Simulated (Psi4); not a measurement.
**GaCl (SMILES [Cl][Ga]) at MP2/cc-pVTZ (density fitting, density fitting for correlation, sweep point 3)**

What is the vertical ionisation energy of GaCl at MP2/cc-pVTZ (density fitting, density fitting for correlation, sweep point 3)? 

The results are computed with Psi4 1.11.

4 further runs of the same task are left out: 4 for a known fault of the program.

**Experimental background.**

Q: How long is the bond?
A: Electronic spectroscopy of the gaseous diatomic gives an equilibrium length r_e of 2.2017 Å for ⁶⁹Ga³⁵Cl in its ¹Σ ground state, as compiled in a reference work [1].

Q: What is the vibrational frequency?
A: The compiled harmonic wavenumber ω_e is 365.3 cm⁻¹ for the same isotopologue and state, also from electronic spectroscopy [1]. It is the harmonic constant, not the observed fundamental.

Q: How strong is the bond?
A: The compiled dissociation energy D₀ of ⁶⁹Ga³⁵Cl is 475 kJ/mol [1]. An older compilation gives 4.9 eV [2], which is the same within rounding. A well depth calculated without spin-orbit coupling should lie above D₀ by roughly 12 kJ/mol, about 2 from zero-point energy and 10 from the spin-orbit lowering of the separated atoms.

Q: Where does the molecule absorb in the ultraviolet?
A: Molecular absorption spectrometry of the gas uses a band at 248.2 nm [2].

Q: What are the nuclear quadrupole couplings?
A: For gallium, a compiled microwave value of e²Qq is −84.7 MHz [3]; a second compilation lists the same magnitude, without the sign, for ⁶⁹Ga [4]. It is an old value and outdated: later work gives a larger magnitude, roughly 92 MHz. For chlorine, the compiled microwave value is −20 MHz [3], also old and doubtful, since later work gives a smaller magnitude.

Sources

[1] a printed reference work, on Group 13 diatomic hydrides and halides
[2] a printed reference work, on molecular absorption spectrometry of diatomic metal halides
[3] a printed reference work, on nuclear quadrupole coupling in group III compounds
[4] a printed reference work, on nuclear quadrupole resonance data for metal compounds

This is context; the session makes no direct comparison.

## Step 1: The structure to begin with

GaCl: 2 atoms, total charge 0, spin state singlet. SMILES: `[Cl][Ga]`. Geometry: a GFN2-xTB relaxation, a rough one for these elements and not checked as a minimum.

Bond lengths: Cl1–Ga2 2.169 Å.

## Step 2: The energy at MP2/cc-pVTZ (density fitting, density fitting for correlation, sweep point 3)

clga.py

```python
import psi4

psi4.set_memory('1600 MB')
psi4.set_num_threads(1)
psi4.set_output_file('clga.out', False)

mol = psi4.geometry("""
0 1
Cl     0.000000     0.000000     0.000000
Ga     0.000000     0.000000     2.168600
units angstrom
symmetry c1
""")

options = {'puream': True, 'scf_type': 'df', 'num_frozen_docc': 14}
psi4.set_options(options)

E, wfn = psi4.energy("mp2/cc-pVTZ", molecule=mol, return_wfn=True)
print(f'total energy {E:.8f} hartree = {E * 27.211386:.5f} eV')
```

Started as:

```bash
python clga.py
```

clga.out, cut to the lines that bear on the results:

```text
[...]
  Running in c1 symmetry.
[...]
  Nuclear repulsion =  128.597431533288756
[...]
  Multiplicity = 1
[...]
  Nalpha       = 24
  Nbeta        = 24
[...]
    Number of basis functions: 77
[...]
   @DF-RHF iter   1: -2381.89709140795003   -3.74226e+00   2.28666e-02 ADIIS/DIIS
[...]
   @DF-RHF iter  11: -2382.87900558228193   -9.54969e-12   5.98203e-09 DIIS
[...]
    Orbital Energies [Eh]
    ---------------------
    Doubly Occupied:
       1A   -378.834608     2A   -104.802746     3A    -48.184590
       4A    -42.510564     5A    -42.510564     6A    -42.509516
       7A    -10.529700     8A     -7.995778     9A     -7.995042
      10A     -7.995042    11A     -6.414053    12A     -4.503436
      13A     -4.503436    14A     -4.499789    15A     -1.218616
      16A     -1.216706    17A     -1.216706    18A     -1.212293
      19A     -1.212293    20A     -1.053089    21A     -0.548240
      22A     -0.450974    23A     -0.450974    24A     -0.347325
[...]
  @DF-RHF Final Energy: -2382.87900558228193
   => Energetics <=
    Nuclear Repulsion Energy =            128.5974315332887556
    One-Electron Energy =               -3577.5207165569713652
    Two-Electron Energy =                1066.0442794414009313
    Total Energy =                      -2382.8790055822819340
[...]
 Multipole Moments:
 ------------------------------------------------------------------------------------
     Multipole            Electronic (a.u.)      Nuclear  (a.u.)        Total (a.u.)
 ------------------------------------------------------------------------------------
 L = 1.  Multiply by 2.5417464519 to convert [e a0] to [Debye]
 Dipole X            :          0.0000000            0.0000000            0.0000000
 Dipole Y            :          0.0000000            0.0000000            0.0000000
 Dipole Z            :          4.2490431           -3.4592921            0.7897510
 Magnitude           :                                                    0.7897510
[...]
```

The script printed:

```text
total energy -2383.19037220 hartree = -64849.91313 eV
```

Wall time 4.8 s (1 thread of Intel Xeon 6975P-C (Granite Rapids), shared host); peak memory 0.59 GiB.

## Step 3: The doublet cation, same level

run.py

```python
import psi4

psi4.set_memory(1600000000)
psi4.set_num_threads(1)
psi4.core.set_output_file('clga.out', False)

m = psi4.geometry("""
1 2
Cl     0.000000     0.000000     0.000000
Ga     0.000000     0.000000     2.168600
units angstrom
symmetry c1
""")

options = {'reference': 'uhf', 'puream': True, 'scf_type': 'df', 'num_frozen_docc': 14, 'maxiter': 150}
psi4.set_options(options)

e = psi4.energy('mp2/cc-pVTZ')
print('E =', round(e, 9))
for k, v in sorted(psi4.core.scalar_variables().items()):
    print(f'{k:45s} {v:18.10f}')
```

Started as:

```bash
python run.py
```

clga.out, cut to the lines that bear on the results:

```text
[...]
  Running in c1 symmetry.
[...]
  Nuclear repulsion =  128.597431533288756
[...]
  Multiplicity = 2
[...]
  Nalpha       = 24
  Nbeta        = 23
[...]
    Number of basis functions: 77
[...]
   @DF-UHF iter   1: -2381.67478455810760   -3.51996e+00   2.22470e-02 DIIS/ADIIS
[...]
   @DF-UHF iter  14: -2382.55747830808559   -2.27374e-12   3.83005e-09 DIIS
[...]
   @S^2 Observed:                7.733570607E-01
[...]
    Orbital Energies [Eh]
    ---------------------
    Alpha Occupied:
       1A   -379.154305     2A   -105.072124     3A    -48.501506
       4A    -42.827603     5A    -42.827603     6A    -42.826518
       7A    -10.794534     8A     -8.267898     9A     -8.257944
      10A     -8.257944    11A     -6.734051    12A     -4.822922
      13A     -4.822922    14A     -4.819437    15A     -1.536314
      16A     -1.536314    17A     -1.535248    18A     -1.530995
      19A     -1.530995    20A     -1.314089    21A     -0.821497
      22A     -0.690624    23A     -0.690624    24A     -0.665348
    Alpha Virtual:
      25A     -0.204964    26A     -0.204964    27A     -0.102221
[...]
  @DF-UHF Final Energy: -2382.55747830808559
   => Energetics <=
    Nuclear Repulsion Energy =            128.5974315332887556
    One-Electron Energy =               -3563.4936460933276976
    Two-Electron Energy =                1052.3387362519531507
    Total Energy =                      -2382.5574783080855923
  UHF NO Occupations:
  HONO-2 :   22  A 1.9995276
  HONO-1 :   23  A 1.9892276
[...]
 Multipole Moments:
 ------------------------------------------------------------------------------------
     Multipole            Electronic (a.u.)      Nuclear  (a.u.)        Total (a.u.)
 ------------------------------------------------------------------------------------
 L = 1.  Multiply by 2.5417464519 to convert [e a0] to [Debye]
 Dipole X            :          0.0000000            0.0000000            0.0000000
 Dipole Y            :          0.0000000            0.0000000            0.0000000
 Dipole Z            :          5.0288398           -3.4592921            1.5695477
 Magnitude           :                                                    1.5695477
[...]
```

On the terminal:

```text
E = -2382.836986371
CURRENT CORRELATION ENERGY                         -0.2795080627
CURRENT ENERGY                                  -2382.8369863707
CURRENT REFERENCE ENERGY                        -2382.5574783081
CUSTOM SCS-MP2 CORRELATION ENERGY                  -0.2687528792
CUSTOM SCS-MP2 TOTAL ENERGY                     -2382.8262311873
DD SOLVATION ENERGY                                 0.0000000000
HF KINETIC ENERGY                                2382.5244345918
HF POTENTIAL ENERGY                             -4765.0819128999
HF TOTAL ENERGY                                 -2382.5574783081
HF VIRIAL RATIO                                     2.0000138692
MP2 CORRELATION ENERGY                             -0.2795080627
MP2 DOUBLES ENERGY                                 -0.2795080627
MP2 OPPOSITE-SPIN CORRELATION ENERGY               -0.2025963750
MP2 SAME-SPIN CORRELATION ENERGY                   -0.0769116876
MP2 SINGLES ENERGY                                 -0.0000000000
MP2 TOTAL ENERGY                                -2382.8369863707
NUCLEAR REPULSION ENERGY                          128.5974315333
ONE-ELECTRON ENERGY                             -3563.4936460933
PCM POLARIZATION ENERGY                             0.0000000000
PE ENERGY                                           0.0000000000
SCF ITERATION ENERGY                            -2382.5574783081
SCF ITERATIONS                                     14.0000000000
SCF TOTAL ENERGY                                -2382.5574783081
SCS-MP2 CORRELATION ENERGY                         -0.2687528792
SCS-MP2 TOTAL ENERGY                            -2382.8262311873
TWO-ELECTRON ENERGY                              1052.3387362520
```

Run time: 4.5 s. Hardware: 1 thread of Intel Xeon 6975P-C (Granite Rapids), shared host; peak memory 0.59 GiB.

## Step 4: Outcome

At MP2/cc-pVTZ (density fitting, density fitting for correlation, sweep point 3), 14 core orbitals frozen:

```
                                                                  quantity           value
                                                singlet GaCl: total energy  -2383.19037 Eh
                         singlet GaCl: HOMO energy (Hartree–Fock orbitals)        -9.45 eV
                         singlet GaCl: LUMO energy (Hartree–Fock orbitals)         0.95 eV
                       singlet GaCl: HOMO–LUMO gap (Hartree–Fock orbitals)        10.40 eV
                singlet GaCl: correlation energy (14 core orbitals frozen)      -311.4 mEh
                                              doublet cation: total energy  -2382.83699 Eh
doublet cation: HOMO energy (Hartree–Fock orbitals) (highest over α and β)       -18.11 eV
 doublet cation: LUMO energy (Hartree–Fock orbitals) (lowest over α and β)        -8.11 eV
              doublet cation: correlation energy (14 core orbitals frozen)      -279.5 mEh
                         doublet cation: ⟨S²⟩ of the reference determinant           0.773
                        vertical ionisation energy (to the doublet cation)        9.616 eV
```

What this shows: Removing an electron at fixed nuclei costs 9.62 eV (928 kJ/mol).
